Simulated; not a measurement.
# Co: the cost of one run

Method: DFT PBE, scalar-relativistic, plane waves, PAW.

2 further runs of the same task are left out: 2 set aside as unsound or not needed.

### 1 The structure to begin with

The structure is hexagonal, space group P6_3/mmc (No. 194). The conventional cell has a = 2.711 Å, b = 2.711 Å, c = 8.843 Å, α = 90.00°, β = 90.00°, γ = 120.00°. Around Rh (site symmetry -3m) lie 12 Rh at 2.71 Å. Around Rh (site symmetry -6m2) lie 12 Rh at 2.71 Å.

As a file:

```
CELL_PARAMETERS angstrom
2.71091 0.00000 0.00000
-1.35546 2.34772 0.00000
0.00000 0.00000 8.84266
ATOMIC_POSITIONS crystal
Rh 0.00000 0.00000 0.00000
Rh 0.33333 0.66667 0.25000
Rh 0.00000 0.00000 0.50000
Rh 0.66667 0.33333 0.75000
```

It goes back to an entry of the Materials Project, which need not be the stable form.

This cell was relaxed beforehand with the same method: volume 14.07 Å³/atom, gap on the mesh none (metal).

### 2 The substitution Rh → Co

Co starts from the relaxed positions of Rh, with all lengths scaled by 0.923, a guess from tabulated radii. Atoms that may carry a moment start with parallel spins.

### 3 Quick check of gap, pressure and forces (Co)

input.yaml reads:

```yaml
crystal:
  lattice:
    - [2.5010574178, 0.0, 0.0]
    - [-1.2505287089, 2.1659792601, 0.0]
    - [0.0, 0.0, 8.1581438664]
  atoms:
    - { symbol: Co, position: [0.0, 0.0, 0.0], spin: 3.0 }
    - { symbol: Co, position: [0.3333333333, 0.6666666667, 0.25], spin: 3.0 }
    - { symbol: Co, position: [0.0, 0.0, 0.5], spin: 3.0 }
    - { symbol: Co, position: [0.6666666667, 0.3333333333, 0.75], spin: 3.0 }
basis:
  ecutwfc: 420
kpoints:
  mp_grid: { grid: [12, 12, 2] }
hamiltonian:
  xc: pbe
scf:
  occupations: { method: gaussian, width: 0.1 }
  lower_state_search: "off"
output:
  forces: true
  stress: true
  eigenvalues: true
  populations: true
magnetization:
  spin_polarized: true
```

Run with:

```console
> dft run input.yaml --threads 1 --pin off --max-ram 2560MiB --backend cpu --events-out ev --progress --plain --runs-dir out
```

**Question.** How long does this run take on 1 thread of Arm Neoverse V1, shared host, and how much memory does it need?

About 13 s, with a peak of 0.39 GiB.
